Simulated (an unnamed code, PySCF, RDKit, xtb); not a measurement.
**NaF: a search for the lowest isomer**

Only the formula NaF is given. Aim: find the structure of lowest free energy at 298.15 K, then its properties.

The funnel: GFN2-xTB relaxations, single points with a density functional, relaxations at PBE-D3(BJ)/def2-SVP, harmonic vibrations, and a last energy at a higher level. All values are calculated.

### 1 Candidates

A program enumerates the bonding patterns with one Lewis structure each (two rings at most, one unusual centre or charged pair), with their diastereomers. O–O, O–halogen and N–halogen bonds and N–N–N chains are not drawn. That gives 1 candidate.

```
label   SMILES     spin
 c071  [F][Na]  singlet
```

Candidates are built by distance geometry, with a force field where one applies, in up to four conformers (letters a to d). 2 starts with atoms placed at random are added, to find patterns that the rules miss.

### 2 Cheap relaxation of all starts

All 3 starts are relaxed the same way. One of them, c721 (atoms placed at random), in full:

File start.xyz:

```xyz
2
c721
F     -0.465680    -0.368150     0.900590
Na     1.164480    -0.349190    -0.076640
```

Launch:

```bash
xtb start.xyz --gfn 2 --opt
```

What it wrote, cut to the lines that bear on the results:

```text
* xtb version 6.7.1
[...]
          :  # basis functions                   8          :
[...]
          :  # electrons                         8          :
[...]
          :  Hamiltonian                  GFN2-xTB          :
[...]
          :  net charge                          0          :
          :  unpaired electrons                  0          :
[...]
   *** convergence criteria satisfied after 9 iterations ***
[...]
   *** GEOMETRY OPTIMIZATION CONVERGED AFTER 7 ITERATIONS ***
[...]
   *** convergence criteria satisfied after 3 iterations ***
[...]
         ::                     SUMMARY                     ::
         :::::::::::::::::::::::::::::::::::::::::::::::::::::
         :: total energy              -5.003086880702 Eh    ::
         :: gradient norm              0.000123983842 Eh/a0 ::
         :: HOMO-LUMO gap              2.099266451578 eV    ::
         ::.................................................::
         :: SCC energy                -5.012493420191 Eh    ::
         :: -> isotropic ES            0.122099634626 Eh    ::
         :: -> anisotropic ES          0.005759383873 Eh    ::
         :: -> anisotropic XC          0.000242146189 Eh    ::
         :: -> dispersion             -0.000194703325 Eh    ::
         :: repulsion energy           0.009406539489 Eh    ::
         :: add. restraining           0.000000000000 Eh    ::
         :: total charge              -0.000000000000 e     ::
         :::::::::::::::::::::::::::::::::::::::::::::::::::::
[...]
         4        2.0000           -0.3550168              -9.6605 (HOMO)
         5                         -0.2778702              -7.5612 (LUMO)
[...]
     #   Z          covCN         q      C6AA      α(0)
     1   9 F        0.598    -0.706    18.101     5.018
     2  11 Na       0.598     0.706   154.351    45.186
[...]
     #   Z sym  total        # sym  WBO       # sym  WBO       # sym  WBO
 ---------------------------------------------------------------------------
     1   9 F    0.552 --     2 Na   0.552
     2  11 Na   0.552 --     1 F    0.552
 ---------------------------------------------------------------------------
[...]
molecular dipole:
                 x           y           z       tot (Debye)
 q only:        2.001       0.023      -1.199
   full:        2.451       0.029      -1.469       7.264
molecular quadrupole (traceless):
[...]
          | TOTAL ENERGY               -5.003086880702 Eh   |
          | GRADIENT NORM               0.000123983842 Eh/α |
          | HOMO-LUMO GAP               2.099266451578 eV   |
           -------------------------------------------------
[...]
```

### 3 What the search left

3 of the 3 relaxations converged; 2 ended on a minimum already found. 1 distinct structure remains:

```
label             start  SMILES after     spin  energy (kcal/mol)
c071a  drawn and random       [F][Na]  singlet                0.0
```

### 4 Second filter: single points

A choice of the minima (the low ones first, few conformers of a pattern, up to a cap) and the lowest that fell apart get a single point at r2SCAN-D4/def2-SVP on the tight-binding geometry, and one at HF/STO-3G for comparison. The lowest singlets are also tried as triplets at the same geometry (label ending in t). The first, c071a:

File input.yaml:

```yaml
crystal:
  periodic: [false, false, false]
  atoms:
    - {symbol: F, position_ang: [-4.567825, 0.655317, 0.653227]}
    - {symbol: Na, position_ang: [-3.136531, 0.675699, -0.350555]}
basis:
  gaussian:
    orbitals: def2-SVP
scf:
  lower_state_search: "off"
magnetization:
  spin_polarized: false
  initial_magnetization: 0
hamiltonian:
  xc: {name: r2SCAN}
  dispersion: d4
```

Launch:

```bash
dft run input.yaml --threads 1 --pin off --max-ram 2610MiB --events-out events.jsonl --progress --plain --runs-dir runs
```

What it wrote:

```text
Warning: RAYON_NUM_THREADS=1 ignored (pool sized by the plan → 1); use --threads N
Functional definition: r2SCAN
  name "r2SCAN"
  parameter k0 = 0.174
  parameter k1 = 0.065
  parameter a1 = 4.9479
  exchange = r2scan_x(k0 = k0, k1 = k1, a1 = a1)
  correlation = r2scan_c
these checks for a lower state are left out or cut short: stability, starts, cluster_reference, orbital_swaps, neighbouring_geometries, increment
323 factors; their error is unknown
mean field evaluation 1: about -7123.9485 eV, gradient 4.9e1 eV
mean field evaluation 2: about -6940.0634 eV, gradient 2.4e2 eV
mean field evaluation 4: about -7127.9677 eV, gradient 3.5e0 eV
mean field evaluation 8: about -7127.9904 eV, gradient 2.2e-3 eV
mean field -7127.94407154 eV, -261.9471131351 hartree, gradient 2.3e-6 eV, S^2 0.000000; 0 other end points of the search recorded, 0 dependent functions left out
reference -7127.94409151 eV, -261.9471138688 hartree; 10, 10 occupied and 19, 19 virtual orbitals, 323 factors
Total energy: -7127.94589860 eV, -261.9471802782 hartree
Checks for a lower state left out: stability, starts, cluster_reference, orbital_swaps, neighbouring_geometries, increment
```

It took 2.5 s on 1 thread of AMD EPYC (Zen 3), shared host.

Relative energies in kcal/mol, each column from its lowest structure that stays in one piece:

```
 label   SMILES     spin  GFN2-xTB  HF/STO-3G  r2SCAN-D4/def2-SVP
 c071a  [F][Na]  singlet       0.0        0.0                 0.0
c071at  [F][Na]  triplet         –          –               129.0
```

### 5 Relaxing the best candidates

2 candidates are relaxed at PBE-D3(BJ)/def2-SVP (chosen among the lowest in one piece, with other spins of them). The first, c071a:

File input.yaml:

```yaml
basis:
  gaussian: {orbitals: def2-SVP}
crystal:
  periodic: [false, false, false]
  atoms:
    - {symbol: F, position_ang: [-4.567825, 0.655317, 0.653227]}
    - {symbol: Na, position_ang: [-3.136531, 0.675699, -0.350555]}
hamiltonian: {xc: pbe, dispersion: d3bj}
scf: {lower_state_search: off}
relax: {f_tol: 0.003}
```

Launch:

```bash
dft run input.yaml --threads 1 --pin off --max-ram 2610MiB --events-out events.jsonl --progress --plain --runs-dir runs
```

What it wrote, cut to the lines that bear on the results:

```text
Warning: RAYON_NUM_THREADS=1 ignored (pool sized by the plan → 1); use --threads N
[...]
Functional definition: PBE
  name "PBE"
[...]
323 factors; their error is unknown
[...]
mean field -7124.12269071 eV, -261.8066799799 hartree, gradient 4.4e-7 eV, S^2 0.000000; 0 other end points of the search recorded, 0 dependent functions left out
[...]
reference -7124.12274053 eV, -261.8066818105 hartree; 10, 10 occupied and 19, 19 virtual orbitals, 323 factors
relax step   1: F+E_penalty+E_count = -7124.12984652 eV  Δ(F+E_penalty+E_count) = +0.000e0 eV  max|allowed force component| = 2.464e0 eV/Å  Δτ_max = 0.0000 Å  (14 SCF iters, accepted)
[...]
relax step   5: F+E_penalty+E_count = -7124.33478686 eV  Δ(F+E_penalty+E_count) = -1.693e-6 eV  max|allowed force component| = 5.292e-3 eV/Å  Δτ_max = 0.0006 Å  (11 SCF iters, accepted)
[...]
relax step   6: F+E_penalty+E_count = -7124.33478850 eV  Δ(F+E_penalty+E_count) = -1.648e-6 eV  max|allowed force component| = 3.753e-6 eV/Å  Δτ_max = 0.0003 Å  (8 SCF iters, accepted)
Total energy: -7124.33483835 eV, -261.8144762618 hartree
Atom 0 at    -4.631762     0.654407     0.698067 Å, force    -0.000004    -0.000000     0.000003 eV/Å
Atom 1 at    -3.072594     0.676609    -0.395395 Å, force     0.000004     0.000000    -0.000003 eV/Å
Dipole moment:     1.152615     0.016414    -0.808342 e Å
Checks for a lower state left out: stability, starts, cluster_reference, orbital_swaps, neighbouring_geometries, increment
```

Wall time 7.5 s (1 thread of AMD EPYC (Zen 3), shared host).

Energy change by step (eV): 0.0000, -0.1312, -0.2013, -0.2049, -0.2049, -0.2049.

After the run. Bond lengths: F1–Na2 1.905 Å.

### 6 After refinement

```
 label     spin  r2SCAN-D4/def2-SVP (kcal/mol)  PBE-D3(BJ)/def2-SVP, relaxed (kcal/mol)   time                   note
 c071a  singlet                            0.0                                      0.0  7.5 s                       
c071at  triplet                          129.0                                    107.1   67 s  fell apart ([F].[Na])
```

c071a: Bond lengths: F1–Na2 1.905 Å.


### 7 Harmonic analysis of the finalists

The lowest few in one piece go on as finalists (c071at drops out). Harmonic vibrations at PBE-D3(BJ)/def2-SVP test each finalist and give the zero-point energy and the thermal terms. The first, c071a:

File input.yaml:

```yaml
crystal:
  periodic: [false, false, false]
  atoms:
    - {symbol: F, position_ang: [0.000000, 0.000000, -0.952255]}
    - {symbol: Na, position_ang: [0.000000, 0.000000, 0.952255]}
basis:
  gaussian:
    orbitals: def2-SVP
hamiltonian:
  xc: {name: PBE}
  dispersion: d3bj
scf:
  lower_state_search: "off"
phonons: {}
```

Launch:

```bash
dft run input.yaml --threads 1 --pin off --max-ram 2610MiB --events-out events.jsonl --progress --plain --runs-dir runs
```

What it wrote, cut to the lines that bear on the results:

```text
Warning: RAYON_NUM_THREADS=1 ignored (pool sized by the plan → 1); use --threads N
Functional definition: PBE
  name "PBE"
[...]
323 factors; their error is unknown
[...]
mean field -7124.32765858 eV, -261.8142124100 hartree, gradient 2.5e-6 eV, S^2 0.000000; 0 other end points of the search recorded, 0 dependent functions left out
[...]
reference -7124.32770843 eV, -261.8142142419 hartree; 10, 10 occupied and 19, 19 virtual orbitals, 323 factors
[...]
323 factors; their error is unknown
[...]
mean field -7124.32765858 eV, -261.8142124101 hartree, gradient 1.4e-7 eV, S^2 0.000000; 0 other end points of the search recorded, 0 dependent functions left out
[...]
reference -7124.32770843 eV, -261.8142142419 hartree; 10, 10 occupied and 19, 19 virtual orbitals, 323 factors
[...]
323 factors; their error is unknown
[...]
323 factors; their error is unknown
mean field -7124.32761956 eV, -261.8142109760 hartree, gradient 2.3e-6 eV, S^2 0.000000; 0 other end points of the search recorded, 0 dependent functions left out
[...]
reference -7124.32766942 eV, -261.8142128084 hartree; 10, 10 occupied and 19, 19 virtual orbitals, 323 factors
[...]
323 factors; their error is unknown
[...]
mean field -7124.32761826 eV, -261.8142109283 hartree, gradient 2.8e-7 eV, S^2 0.000000; 0 other end points of the search recorded, 0 dependent functions left out
[...]
reference -7124.32766809 eV, -261.8142127596 hartree; 10, 10 occupied and 19, 19 virtual orbitals, 323 factors
Total energy: -7124.33483835 eV, -261.8144762618 hartree
Atom 0 at     0.000000     0.000000    -0.952255 Å, force     0.000000    -0.000000     0.000006 eV/Å
Atom 1 at     0.000000     0.000000     0.952255 Å, force    -0.000000     0.000000    -0.000006 eV/Å
Dipole moment:     0.000000    -0.000000     1.407909 e Å
Vibrations: 576.09 cm⁻¹, zero-point energy 0.035713 eV
Checks for a lower state left out: stability, starts, cluster_reference, orbital_swaps, neighbouring_geometries, increment
```

Run time: 11 s. Hardware: 1 thread of AMD EPYC (Zen 3), shared host.

### 8 Thermal terms of the finalists

At 298.15 K and 1 atm, ideal gas, rigid rotor and harmonic oscillator:

```
label   SMILES     spin  point group  lowest mode (cm⁻¹)  zero-point (kcal/mol)  G − E (kcal/mol)
c071a  [F][Na]  singlet          C∞v                 576                    0.8             -12.4
```

### 9 Energies at the top level

Single points at CCSD(T)/def2-TZVPP on the refined geometries decide the order.

c071a, CCSD(T)/def2-TZVPP:

File input.yaml:

```yaml
crystal:
  periodic: [false, false, false]
  atoms:
    - symbol: F
      position_ang: [0.000000, 0.000000, -0.952255]
    - symbol: Na
      position_ang: [0.000000, 0.000000, 0.952255]
basis:
  gaussian:
    orbitals: def2-TZVPP
correlation:
  method: ccsd_t
  frozen_orbitals: {F: 1, Na: 1}
```

Launch:

```bash
dft run input.yaml --threads 1 --pin off --max-ram 2610MiB --events-out events.jsonl --progress --plain --runs-dir runs
```

What it wrote, cut to the lines that bear on the results:

```text
Warning: RAYON_NUM_THREADS=1 ignored (pool sized by the plan → 1); use --threads N
Functional definition: HF
  name "HF"
[...]
494 factors; integrals over basis functions are off by at most 1.1e-3 eV
[...]
mean field -7112.21042800 eV, -261.3689123996 hartree, gradient 1.8e-6 eV, S^2 0.000000; 0 other end points of the search recorded, 0 dependent functions left out
2 core orbitals not correlated: weight in the atoms' cores, before any rotation towards them, 1.000 or more for the frozen orbitals, at most 0.000 for the correlated occupied ones
reference -7112.21042800 eV, -261.3689123996 hartree; 8, 8 occupied and 53, 53 virtual orbitals, 494 factors
second order -11.90942897 eV of doubles, -0.00000000 eV of singles
cycle   1  -11.74995694 eV  change    1.6e-1 eV  update   7.3e-2
[...]
cycle  11  -11.97258262 eV  change    5.6e-6 eV  update   1.5e-5
perturbative correction -0.25298893 eV, -0.0092971717 hartree
Total energy: -7124.43599955 eV, -261.8181938672 hartree
```

It took 3.6 s on 1 thread of AMD EPYC (Zen 3), shared host.

### 10 Putting it together

Energies in kcal/mol from c071a; G adds the thermal terms to the CCSD(T)/def2-TZVPP energy. The columns left of the relaxed level are at the tight-binding geometries.

```
label   SMILES     spin  GFN2-xTB  HF/STO-3G  r2SCAN-D4/def2-SVP  PBE-D3(BJ)/def2-SVP  HF/def2-TZVPP  MP2/def2-TZVPP  CCSD(T)/def2-TZVPP    G  share at equilibrium     T1
c071a  [F][Na]  singlet       0.0        0.0                 0.0                  0.0            0.0             0.0                 0.0  0.0               100.0 %  0.013
```

Lowest found: c071a, `[F][Na]`, a singlet of point group C∞v. Bond lengths: F1–Na2 1.905 Å.

```xyz
2

F     0.0000    0.0000   -0.9523
Na    0.0000    0.0000    0.9523
```

### 11 Density, orbitals and dipole (PBE0/def2-TZVPD)

File input.yaml:

```yaml
crystal:
  periodic: [false, false, false]
  atoms:
    - {symbol: F, position_ang: [0.000000, 0.000000, -0.952255]}
    - {symbol: Na, position_ang: [0.000000, 0.000000, 0.952255]}
basis:
  gaussian: {orbitals: def2-TZVPD}
hamiltonian: {xc: {name: PBE0}}
output: {forces: true, orbitals: {seedname: orbitals}}
```

Launch:

```bash
dft run input.yaml --threads 1 --pin off --max-ram 2610MiB --events-out events.jsonl --progress --plain --runs-dir runs
```

What it wrote, cut to the lines that bear on the results:

```text
Warning: RAYON_NUM_THREADS=1 ignored (pool sized by the plan → 1); use --threads N
Functional definition: PBE0
  name "PBE0"
[...]
527 factors; their error is unknown
[...]
mean field -7130.01523955 eV, -262.0232271556 hartree, gradient 5.1e-6 eV, S^2 0.000000; 0 other end points of the search recorded, 0 dependent functions left out
[...]
reference -7130.01526519 eV, -262.0232280980 hartree; 10, 10 occupied and 65, 65 virtual orbitals, 527 factors
Total energy: -7130.01526519 eV, -262.0232280980 hartree
Atom 0 at     0.000000     0.000000    -0.952255 Å, force     0.000000    -0.000000    -0.304370 eV/Å
Atom 1 at     0.000000     0.000000     0.952255 Å, force    -0.000000     0.000000     0.304370 eV/Å
Dipole moment:     0.000000    -0.000000     1.653852 e Å
```

It took 3 s on 1 thread of AMD EPYC (Zen 3), shared host.

### 12 Frequencies after a tight-binding relaxation (GFN2-xTB)

File start.xyz:

```xyz
2
c071a
F      0.000000     0.000000    -0.952255
Na     0.000000     0.000000     0.952255
```

Launch:

```bash
xtb start.xyz --gfn 2 --ohess tight
```

What it wrote, cut to the lines that bear on the results:

```text
* xtb version 6.7.1
[...]
          :  # basis functions                   8          :
[...]
          :  # electrons                         8          :
[...]
          :  Hamiltonian                  GFN2-xTB          :
[...]
          :  net charge                          0          :
          :  unpaired electrons                  0          :
[...]
   *** convergence criteria satisfied after 9 iterations ***
[...]
   *** GEOMETRY OPTIMIZATION CONVERGED AFTER 7 ITERATIONS ***
[...]
   *** convergence criteria satisfied after 3 iterations ***
[...]
         ::                     SUMMARY                     ::
         :::::::::::::::::::::::::::::::::::::::::::::::::::::
         :: total energy              -5.003086863196 Eh    ::
         :: gradient norm              0.000149271206 Eh/a0 ::
         :: HOMO-LUMO gap              2.099091838977 eV    ::
         ::.................................................::
         :: SCC energy                -5.012487414712 Eh    ::
         :: -> isotropic ES            0.122098191261 Eh    ::
         :: -> anisotropic ES          0.005759631043 Eh    ::
         :: -> anisotropic XC          0.000242132566 Eh    ::
         :: -> dispersion             -0.000194701889 Eh    ::
         :: repulsion energy           0.009400551516 Eh    ::
         :: add. restraining           0.000000000000 Eh    ::
         :: total charge              -0.000000000000 e     ::
         :::::::::::::::::::::::::::::::::::::::::::::::::::::
[...]
         4        2.0000           -0.3550140              -9.6604 (HOMO)
         5                         -0.2778738              -7.5613 (LUMO)
[...]
     #   Z          covCN         q      C6AA      α(0)
     1   9 F        0.598    -0.706    18.101     5.018
     2  11 Na       0.598     0.706   154.351    45.186
[...]
molecular dipole:
                 x           y           z       tot (Debye)
 q only:        0.000       0.000       2.333
   full:        0.000       0.000       2.858       7.264
molecular quadrupole (traceless):
[...]
          | TOTAL ENERGY               -5.003086863196 Eh   |
          | TOTAL ENTHALPY             -4.998418010279 Eh   |
          | TOTAL FREE ENERGY          -5.022944908881 Eh   |
          | GRADIENT NORM               0.000149271224 Eh/α |
[...]
```

### 13 Electronic excitations (TD-B3LYP/def2-SVPD)

An in-house driver calls PySCF's response routines at TD-B3LYP/def2-SVPD; it has no typed input.

What it wrote:

```text
coarse grid: 2712 points
cycle   1  E = -261.9288726975  dE = -9.169e-02  |g| = 7.646e-01  |ddm| = 8.370e-01
cycle   2  E = -258.5625940992  dE =  3.366e+00  |g| = 3.667e+00  |ddm| = 2.704e+00
cycle   3  E = -262.0425459122  dE = -3.480e+00  |g| = 1.195e-01  |ddm| = 2.524e+00
cycle   4  E = -262.0444952668  dE = -1.949e-03  |g| = 4.998e-02  |ddm| = 1.407e-01
cycle   5  E = -262.0449123012  dE = -4.170e-04  |g| = 8.607e-03  |ddm| = 2.308e-02
cycle   6  E = -262.0449248203  dE = -1.252e-05  |g| = 1.372e-03  |ddm| = 4.048e-03
cycle   7  E = -262.0449251568  dE = -3.365e-07  |g| = 1.630e-05  |ddm| = 9.115e-04
final grid: 22920 points
cycle   8  E = -262.0638562920  dE = -1.610e-05  |g| = 3.042e-03  |ddm| = 7.974e-03
cycle   9  E = -262.0638531453  dE =  3.147e-06  |g| = 5.242e-03  |ddm| = 4.200e-03
cycle  10  E = -262.0638577823  dE = -4.637e-06  |g| = 4.962e-04  |ddm| = 3.029e-03
cycle  11  E = -262.0638578232  dE = -4.095e-08  |g| = 2.547e-05  |ddm| = 2.528e-04
cycle  12  E = -262.0638578235  dE = -2.539e-10  |g| = 2.965e-06  |ddm| = 4.444e-05
converged SCF energy = -262.0638578235

Static polarisability (au): isotropic 12.942, principal 11.825 11.825 15.175

Singlet excitations
state   eV       nm        f      main configurations
  1   3.9618    312.9   0.00923   H->L 0.99
  2   3.9618    312.9   0.00923   H-1->L 0.99
  3   4.3144    287.4   0.04788   H-2->L 0.99
  4   5.9482    208.4   0.00000   H->L+2 0.41, H-1->L+1 0.41, H->L+1 0.08
  5   5.9780    207.4   0.00000   H->L+1 0.41, H-1->L+2 0.41, H->L+2 0.08
  6   6.0215    205.9   0.00000   H-1->L+1 0.42, H->L+2 0.42
  7   6.0917    203.5   0.00554   H-2->L+1 0.79, H-2->L+2 0.17
  8   6.0917    203.5   0.00554   H-2->L+2 0.79, H-2->L+1 0.17

Triplet excitations (Tamm-Dancoff, eV): 3.9000 3.9000 4.0610
```

The roots found:

```
excited state  energy (eV)  strength
            1        3.962    0.0092
            2        3.962    0.0092
            3        4.314    0.0479
            4        5.948    0.0000
            5        5.978    0.0000
            6        6.021    0.0000
            7        6.092    0.0055
            8        6.092    0.0055
```

(Part 1 of 2 ends here.)
